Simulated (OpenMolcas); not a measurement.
# AsH3 (arsine) at 6 levels

Wanted: a comparison of 6 runs (HF/3-21G, B3LYP/6-31G*, BLYP/cc-pVTZ, M06-2X/cc-pVTZ, M06-L/cc-pVTZ, CCSD(T)/cc-pVTZ) of AsH3 (arsine). 

The calculation is run with OpenMolcas 26.06.

1 further run of the same task is left out (set aside as unsound or not needed).

**Experimental background.**

The values below, all compiled in reference works, refer to gaseous AsH₃ unless AsD₃ is named. The equilibrium As–H distance from microwave and infrared spectroscopy is 1.511 Å, with an equilibrium H–As–H angle of 92.1° [7]; this geometry is the direct counterpart of an optimised structure. Other compiled distances are 152 pm [6] and 1.5192 ± 0.002 Å, the latter being the lower end of a reported range [5]. Other values for the angle are 91.8° [8] and 91.6° [9]. A rotational constant of 3.723 cm⁻¹ is also listed [15], but it is an old value and lies below the usual B₀, near 3.75 cm⁻¹. The dipole moment is given as 0.22 D [13], which agrees with the usual value, and as 0.20 D [14], which is slightly low. The ⁷⁵As quadrupole coupling constant e²Qq is −160.1 ± 0.4 MHz in AsH₃ and −165.9 ± 0.4 MHz in AsD₃ [13]. Both are old values, and later work on AsH₃ gives a magnitude larger by roughly 2 to 3 MHz, well outside the quoted uncertainty.

The fundamentals of AsH₃ are listed as ν₁ = 2116, ν₂ = 905, ν₃ = 2123 and ν₄ = 1003 cm⁻¹ [13]. A second set, from infrared and Raman spectra of the gas, has ν₁ = 2122, ν₂ = 906 and ν₄ = 1005 cm⁻¹ [12]. For ν₁ the lower value is the closer to modern work, while both values of ν₄ are a few cm⁻¹ too high. For AsD₃ the fundamentals are ν₁ = 1523, ν₂ = 660, ν₃ = 1529 and ν₄ = 714 cm⁻¹ [13]. Anharmonicity matters most for the stretches: harmonic frequencies should lie above the observed ones by roughly 90 cm⁻¹ in AsH₃ and by about half as much in AsD₃. Ultraviolet photoelectron spectroscopy gives two sets of energies for ionisation from the 2a₁ orbital, which leaves the ion in its ²A₁ state. The adiabatic values are 9.89 ± 0.01 and 10.06 ± 0.03 eV, and the vertical ones 10.51 ± 0.01 and 10.58 ± 0.02 eV [11]. The adiabatic pair thus differs by 0.17 eV, far more than the stated uncertainties. For the ²E ion state the adiabatic and vertical energies are 11.9 ± 0.1 and 12.9 ± 0.1 eV [11]. The ultraviolet absorption of the neutral molecule has a maximum at 183 nm [10]. The enthalpy of formation from the elements at 298 K is 15.88 kcal/mol [1], also given as 15.9 kcal/mol [2]; at 0 K it is 17.70 kcal/mol [3]. The standard molar entropy at 298.15 K is 222.78 J/(mol K) [4]. The dissociation energy of the H₂As–H bond is listed as 319.2 kJ/mol [10], which is best read as a bond enthalpy near room temperature. A static well depth would be higher by roughly 20 kJ/mol, mainly because zero-point energy is lost when the bond breaks.

Sources

[1] a printed reference work, on standard thermochemical properties of inorganic compounds
[2] a printed reference work, on standard thermodynamic properties of elements and inorganic compounds
[3] a printed reference work, on standard thermochemical data for arsenic and barium compounds
[4] a printed reference work, on thermodynamic functions of common elements and compounds
[5] a printed reference work, on bonding and structure of organoarsenic and organoantimony compounds
[6] a printed reference work, on bonding and hybridisation in main-group hydrides
[7] a printed reference work, on gas-phase structures of small inorganic molecules
[8] a printed reference work, on bond lengths and angles of gas-phase molecules
[9] a printed reference work, on XH stretching frequencies of simple hydrides
[10] a printed reference work, on structure and properties of AH3 type molecules
[11] a printed reference work, on ultraviolet photoelectron ionization energies of small molecules
[12] a printed reference work, on spectroscopy and analysis of organoarsenic and related compounds
[13] a printed reference work, on properties of arsenic, antimony and bismuth trihydrides
[14] a printed reference work, on dipole moments and liquid properties of inorganic substances
[15] a printed reference work, on rotational constants and geometries of four-atomic molecules

The runs below aren't set against these values.

## (1) The system as given

The species is AsH3 (4 atoms), meant as a singlet with charge 0. SMILES: `[AsH3]`. The shape is that of a PBE0-D4/def2-TZVP optimisation.

Bond lengths: As1–H2 1.522 Å, As1–H3 1.522 Å, As1–H4 1.522 Å. Angles: H2–As1–H3 92.0°, H2–As1–H4 92.0°, H3–As1–H4 92.0°.

## (2) Energy and forces at HF/3-21G (run 1)

Contents of calc.input:

```
* AsH3 Hartree-Fock
>>> EXPORT MOLCAS_PRINT=2

&GATEWAY
 BasLib=$CurrDir
 BasisSet
 As.3-21G....
 As1 -0.215800 0.487600 -0.346000 angstrom
 End of Basis
 BasisSet
 H.3-21G....
 H2 0.349900 0.630300 1.059400 angstrom
 H3 -1.068000 -0.705500 0.061100 angstrom
 H4 0.933900 -0.412500 -0.774500 angstrom
 End of Basis

&SEWARD

&SCF
 Thresholds=1e-10 1e-07 1e-07 1e-05
 PrOrbitals=1 2

&ALASKA
```

The basis set 3-21G is read from a file made from the Basis Set Exchange's data (not shown).

On the command line:

```bash
$ export MOLCAS_MEM=1860
$ pymolcas calc.input > calc.log
```

Log:

```text
--- Start Module: gateway ---
[...]
--- Stop Module: gateway /rc=_RC_ALL_IS_WELL_ ---
[...]
      Basis functions           28
[...]
--- Start Module: scf ---
[...]
       Convergence after   9 Iterations
[...]
::    Total SCF energy                              -2225.1281003486
[...]
      Total spin, S                                     0.0000000000
[...]
      Total electronic charge=   36.000000
      Total            charge=   -0.000000
[...]
      Dipole Moment (debye):
      Origin of the operator (angstrom)=   -0.2046    0.4624   -0.3281
                   X=  1.8505E-01               Y= -4.1829E-01               Z=  2.9679E-01           Total=  5.4524E-01
      Quadrupole Moment (debye*angstrom):
[...]
--- Stop Module: scf /rc=_RC_ALL_IS_WELL_ ---
--- Start Module: alaska ---
[...]
 *              Molecular gradients               *
 **************************************************
  Irreducible representation: a
 ------------------------------------------------------------------------------------------
                              X                       Y                       Z
 ------------------------------------------------------------------------------------------
  AS1              -2.96221330413715E-03    6.67130266544902E-03   -4.73218301873146E-03
  H2                2.59757373551217E-04   -4.28840503798145E-03   -8.77748666660239E-04
  H3                3.95415843554670E-03   -8.05028474999858E-04    1.71938688337381E-03
  H4               -1.25170250496343E-03   -1.57786915247504E-03    3.89054480201745E-03
 ------------------------------------------------------------------------------------------
--- Stop Module: alaska /rc=_RC_ALL_IS_WELL_ ---
[...]
```

Wall time 1.9 s (1 thread of Arm Neoverse V1, shared host); peak memory 0.37 GiB.

## (3) Energy and forces at B3LYP/6-31G(d) (spherical functions) (run 2)

Contents of geom.xyz:

```xyz
4

As    -0.215800     0.487600    -0.346000
H      0.349900     0.630300     1.059400
H     -1.068000    -0.705500     0.061100
H      0.933900    -0.412500    -0.774500
```

Contents of run.input:

```
&GATEWAY
  BasLib=$CurrDir
  Coord=geom.xyz
  Basis=6-31Gs
  Group=NoSym

&SEWARD
  GridInput
  Grid=UltraFine
  End of Grid

&SCF
  KSDFT=B3LYP
  Thresholds=1e-10 1e-07 1e-07 1e-05
  PrOrbitals=1 1

&ALASKA
```

The basis set 6-31G* is read from a file made from the Basis Set Exchange's data (not shown).

On the command line:

```bash
$ export MOLCAS_MEM=1860
$ pymolcas run.input > run.log
```

Log:

```text
--- Start Module: gateway ---
[...]
--- Stop Module: gateway /rc=_RC_ALL_IS_WELL_ ---
[...]
      Basis functions           38
[...]
--- Start Module: scf ---
[...]
       Convergence after  10 Iterations
[...]
::    Total KS-DFT energy                           -2237.4128670287
[...]
      Total spin, S                                     0.0000000000
[...]
      Total electronic charge=   36.000000
      Total            charge=   -0.000000
[...]
      Dipole Moment (debye):
      Origin of the operator (angstrom)=   -0.2046    0.4624   -0.3281
                   X=  1.9435E-01               Y= -4.3930E-01               Z=  3.1171E-01           Total=  5.7264E-01
      Quadrupole Moment (debye*angstrom):
[...]
--- Stop Module: scf /rc=_RC_ALL_IS_WELL_ ---
[...]
--- Start Module: alaska ---
[...]
 *              Molecular gradients               *
 **************************************************
  Irreducible representation: a
 ------------------------------------------------------------------------------------------
                              X                       Y                       Z
 ------------------------------------------------------------------------------------------
  AS1               2.38386201908325E-03   -5.41910737004514E-03    3.84476931135591E-03
  H2               -1.44182679862181E-03   -3.03923504069714E-05   -3.46507639895322E-03
  H3                1.84533069028170E-03    3.06999232065586E-03   -1.15703370767872E-03
  H4               -2.78736591074402E-03    2.37950739979764E-03    7.77340795260706E-04
 ------------------------------------------------------------------------------------------
--- Stop Module: alaska /rc=_RC_ALL_IS_WELL_ ---
[...]
```

Wall time 6.6 s (1 thread of Arm Neoverse V1, shared host); peak memory 0.37 GiB.

Runs 3 to 5 aren't shown in full; the table further down has their settings and results.

## (4) A single-point energy at CCSD(T)/cc-pVTZ (run 6)

Contents of mol.input:

```
* AsH3 CCSD(T)
&gateway
baslib=$CurrDir
coord
4
angstrom
As      -0.215800       0.487600      -0.346000
H        0.349900       0.630300       1.059400
H       -1.068000      -0.705500       0.061100
H        0.933900      -0.412500      -0.774500
basis=cc-pVTZ
group=NoSym
&seward
&scf
thresholds=1e-10 1e-07 1e-07 1e-05
prorbitals=1 1
&rasscf
fileorb=$Project.ScfOrb
spin=1
nactel=0 0 0
inactive=18
ras2=0
outorbitals=Canonical
orblisting=Nothing
&motra
jobiph
frozen=9
&ccsdt
cct
triples=2
iterations=80
accuracy=1e-08
extrapolation=5 4
```

The basis set cc-pVTZ is read from a file made from the Basis Set Exchange's data (not shown).

On the command line:

```bash
$ export MOLCAS_MEM=1860
$ pymolcas mol.input > mol.log
```

Log:

```text
--- Start Module: gateway ---
[...]
--- Stop Module: gateway /rc=_RC_ALL_IS_WELL_ ---
[...]
      Basis functions           85
[...]
       Convergence after  11 Iterations
[...]
::    Total SCF energy                              -2235.9733856143
[...]
      Total spin, S                                     0.0000000000
[...]
      Number of active orbitals                  0
[...]
      Spin quantum number                      0.0
[...]
      Active orbitals                            0
[...]
      Number of CSFs                             1
[...]
      Number of root(s) required                 1
[...]
      Convergence after  4 iterations
[...]
      Natural orbitals and occupation numbers for root  1
      ************************************************************************************************************************
      *                                                    Final results                                                     *
      ************************************************************************************************************************
[...]
::    RASSCF root number  1 Total energy:  -2235.97338561
[...]
      Total electronic charge=   36.000000
      Total            charge=   -0.000000
[...]
      Dipole Moment (debye):
      Origin of the operator (angstrom)=   -0.2046    0.4624   -0.3281
                   X=  1.1852E-01               Y= -2.6795E-01               Z=  1.9012E-01           Total=  3.4928E-01
      Quadrupole Moment (debye*angstrom):
[...]
--- Start Module: motra ---
[...]
--- Stop Module: motra /rc=_RC_ALL_IS_WELL_ ---
[...]
--- Start Module: ccsdt ---
[...]
      Convergence after                    15  Iterations
      Total energy (diff) :   -2236.22813314       0.00000000
[...]
 METHOD                       : CCSD+T(CCSD)+<T3(1)WT1> = CCSD(T)
[...]
       CCSD     =     -2236.2281331386043
[...]
```

It took 32 s on 1 thread of Arm Neoverse V1, shared host; peak memory 0.47 GiB.

## (5) Overview of the runs

| run | level | integration grid | task | energy (Eh) | dipole moment (D) of the reference | HOMO energy (eV) | LUMO energy (eV) | wall time |
| --- | --- | --- | --- | --- | --- | --- | --- | --- |
| 1 | HF/3-21G | – | gradient | -2225.128100 | 0.55 | -10.24 | 4.31 | 1.9 s |
| 2 | B3LYP/6-31G* (spherical functions) | UltraFine | gradient | -2237.412867 | 0.57 | -7.54 | 0.68 | 6.6 s |
| 3 | BLYP/cc-pVTZ | UltraFine | gradient | -2237.744957 | 0.24 | -6.62 | -0.23 | 25 s |
| 4 | M06-2X/cc-pVTZ | UltraFine | gradient | -2237.703801 | 0.38 | -8.92 | 1.36 | 27 s |
| 5 | M06-L/cc-pVTZ | UltraFine | gradient | -2237.642680 | 0.28 | -6.73 | 0.25 | 29 s |
| 6 | CCSD(T)/cc-pVTZ | – | energy | -2236.237244 | 0.35 | -10.38 | 3.57 | 32 s |

## (6) Results

| quantity | value |
| --- | --- |
| run 6: total energy | -2236.23724 Eh |
| run 6: dipole moment (mean-field density) | 0.35 D |
| run 6: HOMO energy (Hartree–Fock orbitals) | -10.38 eV |
| run 6: LUMO energy (Hartree–Fock orbitals) | 3.57 eV |
| run 6: HOMO–LUMO gap (Hartree–Fock orbitals) | 13.96 eV |
| run 6: correlation energy (9 core orbitals frozen) | -263.9 mEh |
| run 6: (T) correction | -9.11 mEh |

**Reading.** Over runs 1, 2, 3, 4, 5 the dipole moment (its size) runs from 0.24 D (BLYP/cc-pVTZ) to 0.57 D (B3LYP/6-31G*). The two ends differ in method and basis. Over runs 1, 2, 3, 4, 5 the HOMO–LUMO gap runs from 6.39 eV (BLYP/cc-pVTZ) to 14.54 eV (HF/3-21G). Totals of different functionals can't be ranked against each other. All runs together took 2 min, the longest 32 s.
